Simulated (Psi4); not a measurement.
# CH3Br (bromomethane) at 4 levels

We compute a comparison of 4 runs (HF/3-21G, B3LYP/6-311G**, PBE/cc-pVTZ, TPSS0-D3(BJ)+ATM/aug-cc-pV(T+d)Z) of CH3Br (bromomethane). 

The calculation is run with Psi4 1.11.

13 further runs of the same task are left out: 3 for a known fault of the program, 9 that didn't finish, 1 set aside as unsound or not needed.

**What is known from experiment.**

Bromomethane is a symmetric top of C₃ᵥ symmetry, in which a polar single bond along the threefold axis joins a methyl group to bromine. The values below are compiled ones from reference works, and serve as a guide rather than as a fine test of a calculation.

The length of the C–Br bond is given as 1.939 Å from spectroscopy [6], as 1.936 Å in an older literature value [7] and as 193 pm [5]. The rotational constant B, perpendicular to the axis, is 9568.19 MHz [12]; the ground-state B₀ of 0.319160 cm⁻¹ [1] is the same result in other units. Its size fits the isotopologue with ⁷⁹Br, whose mass is the one to use in a comparison.

The polarity of the bond shows in the gas-phase dipole moment, listed as 1.82 D [2], 1.822 D [3] and 1.81 D [4]. The mean polarisability is 5.51 × 10⁻²⁴ cm³, an older value [17].

Infrared spectroscopy of the gas gives all six fundamentals. The C–Br stretch ν₃ lies at 611 cm⁻¹, the methyl rock ν₆ at 953.8 cm⁻¹, and the symmetric and degenerate methyl deformations ν₂ and ν₅ at 1305.1 and 1443.1 cm⁻¹ [1]. The symmetric and degenerate C–H stretches, ν₁ and ν₄, are at 2972 and 3056.3 cm⁻¹ [1]. These are observed, anharmonic frequencies: harmonic ones would be higher, by roughly 4 % for the C–H stretches and by only 1 or 2 % for the C–Br stretch.

Breaking the C–Br bond to give CH₃ and Br takes 294 kJ/mol [5]. A static well depth computed without spin-orbit coupling should be larger, for two reasons. The molecule loses roughly 17 kJ/mol of zero-point energy on dissociation, and spin-orbit coupling lowers the free bromine atom by roughly 15 kJ/mol.

The standard enthalpy of formation of the gas is −35.5 kJ/mol in one reference work [10] and −35.4 kJ/mol in another [11]. An older compilation has −8.4 kcal/mol at 298 K, or about −35 kJ/mol, and −4.72 kcal/mol at 0 K [9]. The two temperatures thus differ by 3.7 kcal/mol, and a computed value has to be matched to the right one. By convention the standard state of bromine at 298 K is the liquid, not gaseous Br₂.

The lone pairs on bromine govern the remaining energies. The first ionisation potential is 10.54 eV, a literature value quoted in a reference work [16], and the proton affinity is 664.2 kJ/mol [8]. In the ultraviolet, the A–X absorption is a continuum with its maximum at 49000 cm⁻¹ [1]; this is the top of a broad band, not an adiabatic excitation energy.

Methyl proton shifts of 2.69 ppm [13], 2.7 ppm [14] and, relative to tetramethylsilane, 2.68 ppm [15] are also tabulated. They are probably solution values, and so are doubtful as data for the free molecule.

Sources

[1] a printed reference work, on electronic states and constants of methyl halide molecules
[2] a printed reference work, on dipole moments of bonds and organic groups
[3] a printed reference work, on permittivity and dipole moments of gases
[4] a printed reference work, on selected electric dipole moments of small molecules
[5] a printed reference work, on naming, properties and preparation of alkyl halides
[6] a printed reference work, on bond lengths and angles of small carbon compounds
[7] a printed reference work, on hydrolysis kinetics and structure of acyl halides
[8] a printed reference work, on gas-phase proton affinities of small molecules
[9] a printed reference work, on thermochemical properties of small carbon compounds
[10] a printed reference work, on standard thermodynamic properties of carbon compounds
[11] a printed reference work, on standard thermodynamic properties of chemical substances
[12] a printed reference work, on rotational energy levels of symmetric rotor molecules
[13] a printed reference work, on organic acidities, proton shifts and infrared bands
[14] a printed reference work, on proton NMR shifts, units and azeotrope tables
[15] a printed reference work, on proton NMR chemical shifts and substituent effects
[16] a printed reference work, on ion-molecule reactions of neopentane with additives
[17] a printed reference work, on dielectric and polar properties of organic molecules

The runs below aren't set against these values.

## Step 1: Starting point

The species is CH3Br (5 atoms), meant as a singlet with charge 0. As SMILES, `CBr`. The shape is that of a PBE0-D4/def2-TZVP optimisation.

Bond lengths: C1–Br2 1.933 Å, C1–H3 1.086 Å, C1–H4 1.086 Å, C1–H5 1.086 Å. Angles: Br2–C1–H3 108.0°, Br2–C1–H4 108.0°, Br2–C1–H5 108.0°, H3–C1–H4 110.9°, H3–C1–H5 110.9°, H4–C1–H5 110.9°.

## Step 2: Energy and gradient at HF/3-21G (run 1)

The input, run.py:

```python
import psi4

psi4.set_memory('1600 MB')
psi4.set_num_threads(1)
psi4.set_output_file('ch3br.out', False)

geom = psi4.geometry("""
C     -0.106300     0.123600     0.088400
Br     1.001100    -1.164400    -0.833200
H      0.516500     0.973700     0.351300
H     -0.506300    -0.354100     0.978000
H     -0.905000     0.421200    -0.584500
symmetry c1
no_reorient
no_com
""")

options = {'basis': '3-21G', 'puream': True, 'e_convergence': 1e-09, 'd_convergence': 1e-08, 'scf_type': 'pk'}
psi4.set_options(options)

energy_value = psi4.gradient("hf", molecule=geom)
print('gradient / Eh bohr^-1')
print(energy_value.np.round(6))
for k, v in sorted(psi4.core.scalar_variables().items()):
    print(f'{k:45s} {v:18.10f}')
```

Launch:

```console
$ python run.py
```

ch3br.out:

```text
[...]
  Running in c1 symmetry.
[...]
  Nuclear repulsion =   89.459743213779106
[...]
  Multiplicity = 1
[...]
  Nalpha       = 22
  Nbeta        = 22
[...]
    Number of basis functions: 37
[...]
   @RHF iter   1: -2599.37742192735459   -1.88547e+00   9.76098e-03 ADIIS/DIIS
[...]
   @RHF iter   9: -2599.44219223151595   -2.27374e-12   2.86919e-09 DIIS
[...]
    Orbital Energies [Eh]
    ---------------------
    Doubly Occupied:
       1A   -486.762063     2A    -64.770604     3A    -57.958978
       4A    -57.957065     5A    -57.957065     6A    -11.227342
       7A     -9.763694     8A     -7.345703     9A     -7.334868
      10A     -7.334868    11A     -3.075231    12A     -3.070529
      13A     -3.070529    14A     -3.058434    15A     -3.058434
      16A     -1.061707    17A     -0.889161    18A     -0.611714
      19A     -0.611674    20A     -0.492964    21A     -0.389763
      22A     -0.389759
[...]
  @RHF Final Energy: -2599.44219223151595
   => Energetics <=
    Nuclear Repulsion Energy =             89.4597432137791060
    One-Electron Energy =               -3801.4195735995635914
    Two-Electron Energy =                1112.5176381542689796
    Total Energy =                      -2599.4421922315159463
[...]
 Multipole Moments:
 ------------------------------------------------------------------------------------
     Multipole            Electronic (a.u.)      Nuclear  (a.u.)        Total (a.u.)
 ------------------------------------------------------------------------------------
 L = 1.  Multiply by 2.5417464519 to convert [e a0] to [Debye]
 Dipole X            :        -63.7646941           63.3169746           -0.4477195
 Dipole Y            :         74.1663824          -73.6456507            0.5207317
 Dipole Z            :         53.0710230          -52.6984145            0.3726085
 Magnitude           :                                                    0.7813139
[...]
  -Total Gradient:
     Atom            X                  Y                   Z
    ------   -----------------  -----------------  -----------------
       1        0.015854415722    -0.018534401859    -0.013340487286
       2       -0.014591278079     0.016974729057     0.012149573181
       3        0.005720465268     0.005272218804     0.001157914140
       4       -0.002019848652    -0.004771410471     0.005882257280
       5       -0.004963754256     0.001058864369    -0.005849257287
[...]
```

On the terminal:

```text
gradient / Eh bohr^-1
[[ 0.015854 -0.018534 -0.01334 ]
 [-0.014591  0.016975  0.01215 ]
 [ 0.00572   0.005272  0.001158]
 [-0.00202  -0.004771  0.005882]
 [-0.004964  0.001059 -0.005849]]
CURRENT ENERGY                                  -2599.4421922315
CURRENT REFERENCE ENERGY                        -2599.4421922315
DD SOLVATION ENERGY                                 0.0000000000
HF KINETIC ENERGY                                2607.4400074905
HF POTENTIAL ENERGY                             -5206.8821997220
HF TOTAL ENERGY                                 -2599.4421922315
HF VIRIAL RATIO                                     1.9969326944
NUCLEAR REPULSION ENERGY                           89.4597432138
ONE-ELECTRON ENERGY                             -3801.4195735996
PCM POLARIZATION ENERGY                             0.0000000000
PE ENERGY                                           0.0000000000
SCF ITERATION ENERGY                            -2599.4421922315
SCF ITERATIONS                                      9.0000000000
SCF TOTAL ENERGY                                -2599.4421922315
TWO-ELECTRON ENERGY                              1112.5176381543
```

Wall time 2.1 s (1 thread of Intel Xeon Platinum 8488C (Sapphire Rapids), shared host); peak memory 0.2 GiB.

## Step 3: Energy and gradient at B3LYP/6-311G(d,p) (run 2)

The input, ch3br.json:

```json
{
  "schema_name": "qcschema_input",
  "schema_version": 1,
  "molecule": {
    "schema_name": "qcschema_molecule",
    "schema_version": 2,
    "symbols": ["C", "Br", "H", "H", "H"],
    "geometry": [-0.20087789, 0.23357015, 0.16705179, 1.89180482, -2.2003971, -1.57451981, 0.97604354, 1.84002633, 0.66386079, -0.95676834, -0.66915202, 1.84815215, -1.71020214, 0.79595264, -1.10454492],
    "molecular_charge": 0,
    "molecular_multiplicity": 1,
    "fix_symmetry": "c1"
  },
  "driver": "gradient",
  "model": {
    "method": "b3lyp",
    "basis": "6-311G**"
  },
  "keywords": {
    "puream": true,
    "e_convergence": 1e-09,
    "d_convergence": 1e-08,
    "scf_type": "pk",
    "dft_radial_points": 99,
    "dft_spherical_points": 590,
    "scf_properties": ["QUADRUPOLE", "MAYER_INDICES", "DIPOLE"]
  }
}
```

Launch:

```console
$ psi4 --qcschema ch3br.json -n 1 --memory 1600MB
```

stdout, cut to the lines that bear on the results:

```text
[...]
  Running in c1 symmetry.
[...]
  Nuclear repulsion =   89.459743218934292
[...]
  Multiplicity = 1
[...]
  Nalpha       = 22
  Nbeta        = 22
[...]
    Number of basis functions: 80
[...]
   @RKS iter   1: -2613.53729517837928   -1.29518e+00   2.75813e-02 ADIIS/DIIS
[...]
   @RKS iter  10: -2614.07323377567218   -1.04592e-11   5.91605e-09 DIIS
[...]
  @RKS Final Energy: -2614.07323377567218
   => Energetics <=
    Nuclear Repulsion Energy =             89.4597432189342925
    One-Electron Energy =               -3813.6879619657293006
    Two-Electron Energy =                1188.8968452829492435
    DFT Exchange-Correlation Energy =     -78.7418603118264571
    Empirical Dispersion Energy =           0.0000000000000000
    VV10 Nonlocal Energy =                  0.0000000000000000
    Total Energy =                      -2614.0732337756721790
[...]
 Multipole Moments:
 ------------------------------------------------------------------------------------
     Multipole            Electronic (a.u.)      Nuclear  (a.u.)        Total (a.u.)
 ------------------------------------------------------------------------------------
 L = 1.  Multiply by 2.5417464519 to convert [e a0] to [Debye]
 Dipole X            :          4.2527305           -4.6833051           -0.4305746
 Dipole Y            :         -4.9464680            5.4472597            0.5007917
 Dipole Z            :         -3.5395226            3.8978624            0.3583398
 Magnitude           :                                                    0.7513948
 L = 2.  Multiply by 1.3450342976 to convert [e a0^2] to [Debye ang]
 Quadrupole XX       :        -57.9877348           39.6813180          -18.3064168
 Quadrupole XY       :         38.3726743          -39.5039268           -1.1312525
[...]
  -Total Gradient:
     Atom            X                  Y                   Z
    ------   -----------------  -----------------  -----------------
       1        0.004848791568    -0.005729486922    -0.004173408888
       2       -0.006124876920     0.007127104989     0.005102835109
       3        0.000476258164    -0.000398747728    -0.000317988657
       4        0.000382311214    -0.000516752241    -0.000277662033
       5        0.000416425538    -0.000480932044    -0.000332865812
[...]
```

The result, in JSON:

```text
{
 "driver": "gradient",
 "model": {
  "method": "b3lyp",
  "basis": "6-311G**"
 },
 "success": true,
 "return_result": [0.004848791567849717, -0.005729486922190101, -0.0041734088879169864, -0.0061248769196223934, 0.0071271049886697385, 0.005102835108984294, 0.00047625816449212155, -0.00039874772757009236, -0.0003179886566710144, 0.00038231121352910735, -0.0005167522410177983, -0.00027766203325144123, 0.00041642553777263003, -0.000480932043802014, -0.000332865811763422],
 "properties": {
  "calcinfo_nbasis": 80,
  "calcinfo_nmo": 80,
  "calcinfo_nalpha": 22,
  "calcinfo_nbeta": 22,
  "calcinfo_natom": 5,
  "nuclear_repulsion_energy": 89.45974321893429,
  "return_energy": -2614.073233775672,
  "return_gradient": [0.004848791567849717, -0.005729486922190101, -0.0041734088879169864, -0.0061248769196223934, 0.0071271049886697385, 0.005102835108984294, 0.00047625816449212155, -0.00039874772757009236, -0.0003179886566710144, 0.00038231121352910735, -0.0005167522410177983, -0.00027766203325144123, 0.00041642553777263003, -0.000480932043802014, -0.000332865811763422],
  "scf_one_electron_energy": -3813.6879619657293,
  "scf_two_electron_energy": 1188.8968452829492,
  "scf_xc_energy": -78.74186031182646,
  "scf_dipole_moment": [-0.430574647733426, 0.5007916563840737, 0.35833976775511944],
  "scf_total_energy": -2614.073233775672,
  "scf_total_gradient": [0.004848791567849717, -0.005729486922190101, -0.0041734088879169864, -0.0061248769196223934, 0.0071271049886697385, 0.005102835108984294, 0.00047625816449212155, -0.00039874772757009236, -0.0003179886566710144, 0.00038231121352910735, -0.0005167522410177983, -0.00027766203325144123, 0.00041642553777263003, -0.000480932043802014, -0.000332865811763422],
  "scf_iterations": 10
 }
}
```

It took 9.9 s on 1 thread of Intel Xeon Platinum 8488C (Sapphire Rapids), shared host; peak memory 0.78 GiB.

## Step 4: A single-point energy at PBE/cc-pVTZ (run 3)

The input, job.in:

```
memory 1600 mb

molecule geom {
  C     -0.106300     0.123600     0.088400
  Br     1.001100    -1.164400    -0.833200
  H      0.516500     0.973700     0.351300
  H     -0.506300    -0.354100     0.978000
  H     -0.905000     0.421200    -0.584500
  symmetry c1
  no_reorient
  no_com
}

set globals {
  basis cc-pVTZ
  reference rks
  puream true
  e_convergence 1e-09
  d_convergence 1e-08
  scf_type pk
  dft_radial_points 99
  dft_spherical_points 590
}

e_tot, wfn = energy("pbe", return_wfn=True)
oeprop(wfn, "MAYER_INDICES", "QUADRUPOLE", "MULLIKEN_CHARGES")
print_variables()
```

Launch:

```console
$ psi4 -n 1 job.in job.out
```

job.out, cut to the lines that bear on the results:

```text
[...]
  Running in c1 symmetry.
[...]
  Nuclear repulsion =   89.459743213779106
[...]
  Multiplicity = 1
[...]
  Nalpha       = 22
  Nbeta        = 22
[...]
    Number of basis functions: 115
[...]
   @RKS iter   1: -2613.21367656742132   -1.20354e+00   1.16440e-02 DIIS/ADIIS
[...]
   @RKS iter  11: -2613.68009524618492    9.09495e-13   7.90393e-10 DIIS
[...]
  @RKS Final Energy: -2613.68009524618492
   => Energetics <=
    Nuclear Repulsion Energy =             89.4597432137791060
    One-Electron Energy =               -3813.0450024263354862
    Two-Electron Energy =                1207.2804996041918457
    DFT Exchange-Correlation Energy =     -97.3753356378203137
    Empirical Dispersion Energy =           0.0000000000000000
    VV10 Nonlocal Energy =                  0.0000000000000000
    Total Energy =                      -2613.6800952461849192
[...]
 Multipole Moments:
 ------------------------------------------------------------------------------------
     Multipole            Electronic (a.u.)      Nuclear  (a.u.)        Total (a.u.)
 ------------------------------------------------------------------------------------
 L = 1.  Multiply by 2.5417464519 to convert [e a0] to [Debye]
 Dipole X            :        -63.7283260           63.3169746           -0.4113514
 Dipole Y            :         74.1240872          -73.6456507            0.4784365
 Dipole Z            :         53.0407599          -52.6984145            0.3423454
 Magnitude           :                                                    0.7178522
 L = 2.  Multiply by 1.3450342976 to convert [e a0^2] to [Debye ang]
 Quadrupole XX       :       -149.8676332          130.2973618          -19.5702714
 Quadrupole XY       :        145.2767382         -144.9018498            0.3748883
[...]
  Mulliken Charges: (a.u.)
   Center  Symbol    Alpha    Beta     Spin     Total
       1     C     3.13489  3.13489  0.00000 -0.26978
       2    BR    17.55674 17.55674  0.00000 -0.11348
       3     H     0.43613  0.43613  0.00000  0.12773
       4     H     0.43613  0.43613  0.00000  0.12774
       5     H     0.43611  0.43611  0.00000  0.12778
   Total alpha = 22.00000, Total beta = 22.00000, Total charge = -0.00000
  Mayer Bond Indices:
[...]
```

Run time: 32 s. Hardware: 1 thread of Intel Xeon Platinum 8488C (Sapphire Rapids), shared host; peak memory 1.5 GiB.

## Step 5: The energy at TPSS0-D3(BJ)+ATM/aug-cc-pV(T+d)Z (density fitting) (run 4)

The input, ch3br.sdf:

```

     RDKit          3D

  5  4  0  0  0  0  0  0  0  0999 V2000
   -0.1063    0.1236    0.0884 C   0  0  0  0  0  0  0  0  0  0  0  0
    1.0011   -1.1644   -0.8332 Br  0  0  0  0  0  0  0  0  0  0  0  0
    0.5165    0.9737    0.3513 H   0  0  0  0  0  0  0  0  0  0  0  0
   -0.5063   -0.3541    0.9780 H   0  0  0  0  0  0  0  0  0  0  0  0
   -0.9050    0.4212   -0.5845 H   0  0  0  0  0  0  0  0  0  0  0  0
  2  1  1  0
  3  1  1  0
  4  1  1  0
  5  1  1  0
M  END
$$$$
```

The input, calc.py:

```python
import psi4
from rdkit import Chem

psi4.set_memory('1600 MB')
psi4.set_num_threads(1)
psi4.set_output_file('output.dat', False)

rd = Chem.SDMolSupplier('ch3br.sdf', removeHs=False, sanitize=False)[0]
xyz = rd.GetConformer().GetPositions()
atoms = '\n'.join(f'{a.GetSymbol()} {x:.4f} {y:.4f} {z:.4f}' for a, (x, y, z) in zip(rd.GetAtoms(), xyz))
m = psi4.geometry('0 1\n' + atoms + '')

psi4.set_options({
    'basis': 'aug-cc-pV(T+d)Z',
    'reference': 'rks',
    'scf_type': 'df',
})

e_tot, wfn = psi4.energy("tpss0-d3bjatm", molecule=m, return_wfn=True)
print(f'total energy {e_tot:.8f} hartree = {e_tot * 27.211386:.5f} eV')
```

Launch:

```console
$ python calc.py
```

output.dat:

```text
[...]
  Running in c1 symmetry.
[...]
  Nuclear repulsion =   89.459743213779106
[...]
  Multiplicity = 1
[...]
  Nalpha       = 22
  Nbeta        = 22
[...]
    Number of basis functions: 174
[...]
   @DF-RKS iter   1: -2613.64362294825833   -1.34726e+00   7.50241e-03 ADIIS/DIIS
[...]
   @DF-RKS iter   8: -2614.05227958870682   -2.33992e-07   4.13609e-07 DIIS
[...]
    Orbital Energies [Eh]
    ---------------------
    Doubly Occupied:
       1A   -482.558380     2A    -62.271080     3A    -56.057989
       4A    -56.054091     5A    -56.054091     6A    -10.169273
       7A     -8.613524     8A     -6.434934     9A     -6.422606
      10A     -6.422606    11A     -2.558847    12A     -2.555551
      13A     -2.555551    14A     -2.546007    15A     -2.546003
      16A     -0.788011    17A     -0.655322    18A     -0.432897
      19A     -0.432870    20A     -0.376303    21A     -0.267923
      22A     -0.267920
[...]
  @DF-RKS Final Energy: -2614.05227958870682
   => Energetics <=
    Nuclear Repulsion Energy =             89.4597432137791060
    One-Electron Energy =               -3813.1742777282133829
    Two-Electron Energy =                1197.8517997182746058
    DFT Exchange-Correlation Energy =     -88.1868175322726984
    Empirical Dispersion Energy =          -0.0027272602742493
    VV10 Nonlocal Energy =                  0.0000000000000000
    Total Energy =                      -2614.0522795887068241
[...]
 Multipole Moments:
 ------------------------------------------------------------------------------------
     Multipole            Electronic (a.u.)      Nuclear  (a.u.)        Total (a.u.)
 ------------------------------------------------------------------------------------
 L = 1.  Multiply by 2.5417464519 to convert [e a0] to [Debye]
 Dipole X            :          4.2520915           -4.6833051           -0.4312137
 Dipole Y            :         -4.9457249            5.4472597            0.5015348
 Dipole Z            :         -3.5389937            3.8978624            0.3588686
 Magnitude           :                                                    0.7525085
[...]
```

On the terminal:

```text
total energy -2614.05227959 hartree = -71131.98560 eV
```

Run time: 21 s. Hardware: 1 thread of Intel Xeon Platinum 8488C (Sapphire Rapids), shared host; peak memory 1.4 GiB.

## Step 6: Overview of the runs

| run | level | integration grid | task | energy (Eh) | dipole moment (D) | HOMO energy (eV) | LUMO energy (eV) | wall time |
| --- | --- | --- | --- | --- | --- | --- | --- | --- |
| 1 | HF/3-21G | – | gradient | -2599.442192 | 1.99 | -10.61 | 4.78 | 2.1 s |
| 2 | B3LYP/6-311G** | 99 radial × 590 angular | gradient | -2614.073234 | 1.91 | -7.65 | -0.23 | 9.9 s |
| 3 | PBE/cc-pVTZ | 99 radial × 590 angular | energy | -2613.680095 | 1.82 | -6.63 | -0.99 | 32 s |
| 4 | TPSS0-D3(BJ)+ATM/aug-cc-pV(T+d)Z (density fitting) | 75 radial × 302 angular | energy | -2614.052280 | 1.91 | -7.29 | -0.75 | 21 s |

## Step 7: Outcome

```
                quantity           value
     run 4: total energy  -2614.05228 Eh
    run 4: dipole moment          1.91 D
      run 4: HOMO energy        -7.29 eV
      run 4: LUMO energy        -0.75 eV
    run 4: HOMO–LUMO gap         6.54 eV
run 4: dispersion energy    -7.16 kJ/mol
```

The dipole moment (its size) runs from 1.82 D (PBE/cc-pVTZ) to 1.99 D (HF/3-21G). The two ends differ in method and basis. The HOMO–LUMO gap runs from 5.64 eV (PBE/cc-pVTZ) to 15.38 eV (HF/3-21G). Totals of different functionals can't be ranked against each other. All runs together took 64 s, the longest 32 s.
